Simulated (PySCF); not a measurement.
# BCl3 (SMILES ClB(Cl)Cl): SVWN5/6-311+G(d,p)

What is the vertical ionisation energy of BCl3 at SVWN5/6-311+G**? Input form: a Python script.

Program for the calculation: PySCF 2.14.0.

1 further run of the same task is left out (set aside as unsound or not needed).

**Experimental background.**

Boron trichloride is a planar, trigonal molecule (D₃h) in which three equal B–Cl σ bonds are supplemented by π donation from chlorine into the otherwise empty boron p orbital.

The bond length from gas electron diffraction is 1.742 Å [6]. An older compiled value, 1.72 ± 0.01 Å [5], is short against the modern distance of about 1.74 Å, and the diffraction value is to be preferred. Being averaged over vibration, the latter exceeds the equilibrium distance by some thousandths of an ångström, which matters at the precision quoted.

The π system and the chlorine lone pairs appear in compiled ultraviolet photoelectron data for the gas. The first ionisation, from the in-plane lone-pair orbital 1a₂′, has an adiabatic energy of 11.64 ± 0.02 eV and a vertical energy of 11.73 ± 0.01 eV [4]. For the band assigned to 1e″, the out-of-plane lone pairs, the corresponding energies are 12.19 ± 0.04 and 12.39 ± 0.02 eV [4]; this assignment is disputed, and another study gives the band to the in-plane orbital 3e′. The π-bonding orbital 1a₂″ follows at 14.22 ± 0.02 eV adiabatic and 14.42 ± 0.01 eV vertical [4]. The vertical energies are the ones to set beside a calculation that keeps the cation at the neutral geometry; the adiabatic ones call for a relaxed cation.

The strength of the bonds is reflected in the enthalpy of formation of the gas from the elements, compiled as −96.5 kcal/mol at 298 K [1, 2]. The value of −403.76 kJ/mol in another reference work [3] is the same figure in other units, so the three entries are best counted as one.

Sources

[1] a printed reference work, on thermochemical data for barium, beryllium, bismuth, boron compounds
[2] a printed reference work, on standard thermodynamic properties of inorganic and organic compounds
[3] a printed reference work, on standard thermodynamic data of inorganic and organic substances
[4] a printed reference work, on ultraviolet photoelectron ionization energies of small molecules
[5] a printed reference work, on bond lengths and angles of inorganic molecules
[6] a printed reference work, on gas-phase structures of small inorganic molecules

This is context; the session makes no direct comparison.

### Step 1. The system as given

The species is BCl3 (4 atoms), meant as a singlet with charge 0. As SMILES, `ClB(Cl)Cl`. Geometry: relaxed at PBE0-D4/def2-TZVP.

Bond lengths: Cl1–B2 1.737 Å, B2–Cl3 1.737 Å, B2–Cl4 1.737 Å. Angles: Cl1–B2–Cl3 120.0°, Cl1–B2–Cl4 120.0°, Cl3–B2–Cl4 120.0°.

### Step 2. The energy at SVWN5/6-311+G(d,p)

calc.py reads:

```python
# ClB(Cl)Cl
from pyscf import gto, dft

mol = gto.Mole()
mol.atom = [
    ('Cl', (-0.257920, 0.516440, 1.638340)),
    ('B', (-0.000000, 0.000000, -0.000010)),
    ('Cl', (0.942010, -1.423060, -0.324000)),
    ('Cl', (-0.684100, 0.906610, -1.314320)),
]
mol.verbose = 3
mol.spin = 0
mol.max_memory = 1860
mol.basis = '6-311+g**'
mol.build()

myscf = dft.RKS(mol)
myscf.xc = 'svwn'
myscf.grids.level = 5
myscf.conv_tol = 1e-10
myscf.kernel()
if not myscf.converged:
    myscf = myscf.newton().run(myscf.mo_coeff, myscf.mo_occ)

e_tot = myscf.e_tot
print(f'total energy: {e_tot:.8f} hartree')
```

Run with:

```sh
OMP_NUM_THREADS=1 python calc.py
```

The program printed:

```text
converged SCF energy = -1400.91323477597
total energy: -1400.91323478 hartree
```

It took 8.7 s on 1 thread of Arm Neoverse V2, shared host; peak memory 0.4 GiB.

### Step 3. The doublet cation, same level

run.py reads:

```python
from pyscf import gto, dft

mol = gto.Mole()
mol.atom = '''
Cl    -0.257920     0.516440     1.638340
B      0.000000     0.000000    -0.000010
Cl     0.942010    -1.423060    -0.324000
Cl    -0.684100     0.906610    -1.314320
'''
mol.verbose = 4
mol.basis = '6-311+g**'
mol.charge = 1
mol.max_memory = 1860
mol.spin = 1
mol.build()

mf = dft.UKS(mol, xc='svwn')
mf.conv_tol = 1e-10
mf.grids.level = 5
mf.kernel()
if not mf.converged:
    mf = mf.newton().run(mf.mo_coeff, mf.mo_occ)

energy = mf.e_tot
print('Final energy', energy)
```

Run with:

```sh
OMP_NUM_THREADS=1 python run.py
```

The program printed:

```text
PySCF version 2.14.0

[INPUT] num. atoms = 4
[INPUT] num. electrons = 55
[INPUT] charge = 1
[INPUT] spin (= nelec alpha-beta = 2S) = 1
[INPUT] symmetry False subgroup None
[INPUT] Mole.unit = angstrom
[INPUT] Symbol           X                Y                Z      unit          X                Y                Z       unit  Magmom
[INPUT]  1 Cl    -0.257920000000   0.516440000000   1.638340000000 AA   -0.487398162048   0.975930159770   3.096013898920 Bohr   0.0
[INPUT]  2 B      0.000000000000   0.000000000000  -0.000010000000 AA    0.000000000000   0.000000000000  -0.000018897261 Bohr   0.0
[INPUT]  3 Cl     0.942010000000  -1.423060000000  -0.324000000000 AA    1.780140906602  -2.689193658824  -0.612271264359 Bohr   0.0
[INPUT]  4 Cl    -0.684100000000   0.906610000000  -1.314320000000 AA   -1.292761641815   1.713244601792  -2.483704840038 Bohr   0.0

[... 88 lines left out ...]
converged SCF energy = -1400.50807887838  <S^2> = 0.75093454  2S+1 = 2.0009343
Final energy -1400.5080788783846
```

It took 18 s on 1 thread of Arm Neoverse V2, shared host; peak memory 0.4 GiB.

### Step 4. Outcome

At SVWN5/6-311+G**:

| quantity | value |
| --- | --- |
| singlet BCl3: total energy | -1400.91323 Eh |
| singlet BCl3: dipole moment | 0.00 D |
| singlet BCl3: HOMO energy | -7.87 eV |
| singlet BCl3: LUMO energy | -2.92 eV |
| singlet BCl3: HOMO–LUMO gap | 4.95 eV |
| doublet cation: total energy | -1400.50808 Eh |
| doublet cation: HOMO energy (highest over α and β) | -14.78 eV |
| doublet cation: LUMO energy (lowest over α and β) | -14.21 eV |
| doublet cation: ⟨S²⟩ | 0.751 |
| vertical ionisation energy (to the doublet cation) | 11.025 eV |

What this shows: Removing an electron at fixed nuclei costs 11.02 eV (254 kcal/mol). The negative HOMO energy of the first species, 7.87 eV, lies 3.15 eV below that difference. Mulliken charges (singlet BCl3) run from -0.53 on B2 to +0.18 on Cl1; in a basis this large or diffuse they mean little.
